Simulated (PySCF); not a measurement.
# UCCSD(T)/6-31G(d) (spherical functions) run of HS (SMILES [SH])

Aim: the energy change on altering one bond length of HS at UCCSD(T)/6-31G* (spherical functions), from 2 runs. The job is set up through a Python script.

The calculation is run with PySCF 2.14.0.

12 further runs of the same task are left out: 1 that didn't finish, 11 set aside as unsound or not needed.

**Experimental background.**

HS is a diatomic radical with a single S–H σ bond and an unpaired electron in a π orbital that is essentially a sulfur 3p lone-pair orbital. All values here are taken from reference works.

The ground-state bond length is 1.341 Å [9], in line with the usual equilibrium distance. The harmonic frequency of the same state is 2697.0 cm⁻¹ [9]; this is an older value, and later measurements run from about the same figure to some 15 cm⁻¹ above it. The bond dissociation energy D₀ is given as 3.53 eV [8], which is low against the usual value of about 3.6 eV. As a D₀, it is smaller than the well depth of a calculated potential curve by the zero-point energy, about 0.17 eV.

The bond is only weakly polar, with a dipole moment of 0.758 D [7].

Removing an electron from the π shell takes 10.4219 ± 0.0004 eV [4]. Adding one fills that shell and gives closed-shell HS⁻; the electron affinity is listed as 2.319 ± 0.01 eV [5] and as 2.314 eV [6], a difference that lies within the uncertainty of the first.

For the gas-phase enthalpy of formation, the values are 143.0 ± 0.8 kJ/mol at 298 K [3], 138.5 ± 8 kJ/mol at 298 K [2] and 145 ± 20 kJ/mol [1]. They span 6.5 kJ/mol and agree within their uncertainties, the first being much the most tightly bounded.

Sources

[1] a printed reference work, on thermochemical and electrochemical data tables
[2] a printed reference work, on heats of formation of free radicals
[3] a printed reference work, on enthalpies of formation of free radicals
[4] a printed reference work, on ionisation energies of gas-phase atoms and small molecules
[5] a printed reference work, on electron affinities from negative-ion charge transfer reactions
[6] a printed reference work, on electron affinities and ionization of atoms and molecules
[7] a printed reference work, on electric dipole moments of small molecules
[8] a printed reference work, on spectroscopic constants of diatomic molecules
[9] a printed reference work, on ab initio calculations of small molecule properties

The runs below aren't set against these values.

## (1) The structure to begin with

HS has 2 atoms, charge 0, and is taken as a doublet. SMILES: `[SH]`. The shape is that of a PBE0-D4/def2-TZVP optimisation.

Bond lengths: S1–H2 1.346 Å.

## (2) A single-point energy at UCCSD(T)/6-31G(d) (spherical functions)

The input, calc.py:

```python
from pyscf import gto, cc

system = gto.M(
    atom='S 0.574560 -0.187810 0.295460; H -0.574560 0.187810 -0.295460',
    verbose=3,
    basis='6-31g*',
    max_memory=1860,
    spin=1,
)

myscf = system.UHF()
myscf.conv_tol = 1e-10
myscf.kernel()
if not myscf.converged:
    myscf = myscf.newton().run(myscf.mo_coeff, myscf.mo_occ)

mycc = cc.CCSD(myscf, frozen=5)
mycc.kernel()
e_t = mycc.ccsd_t()
etot = mycc.e_tot + e_t
print('Final energy', etot)
```

Started as:

```console
OMP_NUM_THREADS=1 python calc.py
```

Output:

```text
converged SCF energy = -398.062833776357  <S^2> = 0.75764776  2S+1 = 2.0076332
E(UCCSD) = -398.1799737091321  E_corr = -0.1171399327755041
UCCSD(T) correction = -0.00208162751559805
Final energy -398.1820553366477
```

Wall time 1.3 s (1 thread of AMD EPYC 7R43 (Zen 3), shared host); peak memory 0.11 GiB.

## (3) The distorted shape

The input, input.py:

```python
from pyscf import gto, cc

system = gto.M(
    atom='S 1.493893 -0.488318 0.768215; H -0.574560 0.187810 -0.295460',
    charge=0,
    max_memory=1860,
    basis='6-31g*',
    verbose=3,
    spin=1,
)

mf = system.UHF()
mf.conv_tol = 1e-10
mf.kernel()
if not mf.converged:
    mf = mf.newton().run(mf.mo_coeff, mf.mo_occ)

mycc = cc.CCSD(mf, frozen=5)
mycc.kernel()
e_t = mycc.ccsd_t()
e_final = mycc.e_tot + e_t
print('E(%s) = %.9f' % ('CCSD(T)', e_final))
```

Started as:

```console
OMP_NUM_THREADS=1 python input.py
```

Output:

```text
converged SCF energy = -397.90783270603  <S^2> = 0.75908  2S+1 = 2.0090595
E(UCCSD) = -398.0764886847286  E_corr = -0.1686559786981992
UCCSD(T) correction = -0.00814720116590379
E(CCSD(T)) = -398.084635886
```

Run time: 1.2 s. Hardware: 1 thread of AMD EPYC 7R43 (Zen 3), shared host; peak memory 0.12 GiB.

## (4) What came out

Level: UCCSD(T)/6-31G* (spherical functions), 5 core orbitals frozen.

| quantity | value |
| --- | --- |
| first shape: total energy | -398.18206 Eh |
| first shape: dipole moment (Hartree–Fock density) | 1.07 D |
| first shape: HOMO energy (Hartree–Fock orbitals) (highest over α and β) | -10.24 eV |
| first shape: LUMO energy (Hartree–Fock orbitals) (lowest over α and β) | 0.18 eV |
| first shape: correlation energy (5 core orbitals frozen) | -119.2 mEh |
| first shape: (T) correction | -2.08 mEh |
| first shape: ⟨S²⟩ of the reference determinant | 0.758 |
| first shape: T1 diagnostic | 0.007 |
| distorted shape: total energy | -398.08464 Eh |
| distorted shape: dipole moment (Hartree–Fock density) | 0.65 D |
| distorted shape: HOMO energy (Hartree–Fock orbitals) (highest over α and β) | -10.51 eV |
| distorted shape: LUMO energy (Hartree–Fock orbitals) (lowest over α and β) | -1.46 eV |
| distorted shape: correlation energy (5 core orbitals frozen) | -176.8 mEh |
| distorted shape: (T) correction | -8.15 mEh |
| distorted shape: ⟨S²⟩ of the reference determinant | 0.759 |
| distorted shape: T1 diagnostic | 0.074 |
| energy change with the S1–H2 bond stretched from 1.346 to 2.422 Å | 2.651 eV |

With the S1–H2 bond stretched from 1.346 to 2.422 Å the energy rises by 2.65 eV (256 kJ/mol). The first shape isn't relaxed at this level, so the change isn't measured from a minimum. The triples (first shape) make up 1.7 % of the correlation energy. The T1 diagnostic (distorted shape) of 0.074 is above the customary mark for such species, so a single reference may not serve. The triples (distorted shape) make up 4.6 % of the correlation energy.
